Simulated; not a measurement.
# ZrH and its elements: formation energy from the elements, by script

Is ZrH stable against its elements? Aim: a formation energy from the elements, for ZrH and its elements, run from a script.

Computed with the Python package of the program. Level of theory: DFT PBEsol, plane waves, PAW.

## (1) The structure

ZrH I-4m2: It takes space group I-4m2 (No. 119, tetragonal). The conventional cell has a = 3.288 Å, b = 3.288 Å, c = 5.009 Å, α = 90.00°, β = 90.00°, γ = 90.00°. Around Zr (site symmetry -4m2) lie 4 H at 2.07 Å. H (site symmetry -4m2) has 4 Zr at 2.07 Å as nearest neighbours.

Zr P6_3/mmc: It takes space group P6_3/mmc (No. 194, hexagonal). Conventional cell: a = 3.232 Å, b = 3.232 Å, c = 5.147 Å, α = 90.00°, β = 90.00°, γ = 120.00°. Zr (site symmetry -6m2) is surrounded by 12 Zr at 3.18 to 3.23 Å.

H in a box: Symmetry: Pmmm, No. 47, orthorhombic system. Conventional cell: a = 9.000 Å, b = 9.500 Å, c = 10.000 Å, α = 90.00°, β = 90.00°, γ = 90.00°. H (site symmetry mm2) has 1 H at 0.75 Å as nearest neighbours.

No structure file is read: the coordinates are typed or built in the script.

## (2) The code

run_formation.py reads:

```python
"""Heat of formation of ZrH at zero temperature, after relaxing cells and atoms."""

from collections import Counter
import warnings

import dft as az
from ase import Atoms
import numpy as np

GASES = {"H2"}


def ground_state(name, crystal):
    calc = (
        crystal.calculation()
        .functional("pbesol")
        .basis(470)
        .kpoints(spacing=0.33)
        .occupations("gaussian", width=0.05)
        .stress()
    )
    if name in GASES:
        return calc.kpoints(1, 1, 1).relax(force_tolerance=0.01, max_steps=60).run()
    calc = calc.relax(force_tolerance=0.01, max_steps=60, cell=True)
    return calc.run()


def counts(outcome):
    return Counter(site.symbol for site in outcome.lattice.sites)

def formation_energy(outcome, mu):
    n = counts(outcome)
    return (outcome.report["energy_sigma0_ev"] - sum(k * mu[element] for element, k in n.items())) / sum(n.values())


def volume_per_atom(outcome):
    return abs(np.linalg.det(outcome.lattice.cell_ang)) / len(outcome.lattice.sites)


def main() -> None:
    warnings.simplefilter("ignore", az.DeckWarning)

    phases = {}
    zrh = (
        az.Lattice.from_parameters(3.287816, 3.287816, 5.008798, alpha=90, beta=90, gamma=90)
        .space_group(119, hermann_mauguin="I-4m2")
        .atom("Zr", (0.0, 0.0, 0.0))
        .atom("H", (0.0, 0.5, 0.25))
        .primitive()
    )
    phases["ZrH"] = zrh
    atoms = Atoms(
        ["Zr", "Zr"],
        scaled_positions=[
            (1 / 3, 2 / 3, 0.25),
            (2 / 3, 1 / 3, 0.75),
        ],
        cell=[
            (3.232, 0.0, 0.0),
            (-1.616, 2.7989941, 0.0),
            (0.0, 0.0, 5.147),
        ],
        pbc=True,
    )
    zr = az.Crystal.from_ase(atoms)
    phases["Zr"] = zr
    atoms = Atoms(
        ["H", "H"],
        scaled_positions=[
            (0.5, 0.5, 0.4625),
            (0.5, 0.5, 0.5375),
        ],
        cell=[
            (9.0, 0.0, 0.0),
            (0.0, 9.5, 0.0),
            (0.0, 0.0, 10.0),
        ],
        pbc=True,
    )
    h2 = az.Crystal.from_ase(atoms)
    phases["H2"] = h2

    done = {}
    for name, crystal in phases.items():
        done[name] = ground_state(name, crystal)
        print(f"{name}: {done[name].report['energy_sigma0_ev']:.4f} eV, {len(done[name].lattice.sites)} atoms")

    # energy of one atom in its reference phase
    references = {"Zr": "Zr", "H": "H2"}
    mu = {element: done[name].report["energy_sigma0_ev"] / len(done[name].lattice.sites) for element, name in references.items()}

    target = done["ZrH"]
    heat = formation_energy(target, mu)
    for element, value in mu.items():
        print(f"mu({element}) = {value:.4f} eV from {references[element]}, {volume_per_atom(done[references[element]]):.2f} A^3/atom")
    print(f"formation energy of ZrH: {heat:.4f} eV/atom = {96.4853 * heat:.1f} kJ/mol of atoms")
    # no correction for the overbinding of the gas molecule is applied


if __name__ == "__main__":
    main()
```

## (3) The calls as engine input

The package turns the script's settings into the engine's input (first run):

```yaml
crystal:
  lattice:
    a: 3.287816
    b: 3.287816
    c: 5.008798
    alpha: 90.0
    beta: 90.0
    gamma: 90.0
  space_group: 119
  setting:
    hermann_mauguin: I-4m2
  atoms:
    - { symbol: Zr, position: [0.0, 0.0, 0.0] }
    - { symbol: H, position: [0.0, 0.5, 0.25] }
  reduce_to_primitive: true
basis:
  ecutwfc: 470.0
kpoints:
  mp_grid:
    kspacing: 0.33
hamiltonian:
  xc: pbesol
scf:
  occupations:
    method: gaussian
    width: 0.05
relax:
  f_tol: 0.01
  max_steps: 60
  cell: {}
output:
  stress: true
```

## (4) Launch

On the command line:

```console
python run_formation.py
```

**Question.** Is ZrH bound against its elements at this level, and by how much?

The runs gave:

| quantity | value |
| --- | --- |
| formation energy | -0.3961 eV/atom |
| runs compared | 3 |
| energy of ZrH (run 1) from the elements | -396 meV/atom |

The formation energy is negative: it is stable against its elements at zero temperature, which says nothing yet of competing compounds. The formation energy is -0.396 eV an atom (-38.2 kJ per mole of atoms), so ZrH lies below the reference phases. In run 1, over 3 moves the cell shrank by 4.0 % in volume, and the space group stayed I-4m2. A measured lattice constant a of Zr is 3.232 Å (298.15 K; a printed reference work, data compilation); the calculated 3.197 Å misses it by -1.1 %. Against the measured lattice constant c of Zr, 5.147 Å (298.15 K; a printed reference work, data compilation), the calculated 5.083 Å is off by -1.2 %. That is the cell relaxed with PBEsol, without thermal expansion or zero-point motion. In run 2, the volume shrank by 3.3 % over 2 moves, and the space group stayed P6_3/mmc. Caveats:
- For the metals among these cells the mesh is coarse, so their volumes and pressures are rough.
- The program warned that this SCF threshold is loose for forces or stresses.
- The compound is the structure given, not necessarily its lowest; energies are at zero temperature, with no correction for gases. A semilocal functional's error on such energies is often 0.05 to 0.1 eV an atom, and 0.1 to 0.3 eV against gases such as O2 or F2.

**Sources of the measured values.**

A printed reference work, data compilation reports, for a bulk crystal of Zr at 298.15 K: lattice constant a 3.232 Å; lattice constant c 5.147 Å.

Run times: 4 timed runs behind this (inputs of 2 atoms) took 3.5 to 24 s of wall time each, on one thread of Intel Xeon Platinum 8488C (Sapphire Rapids). The hosts were shared, so the times are rough. The program was a development build.
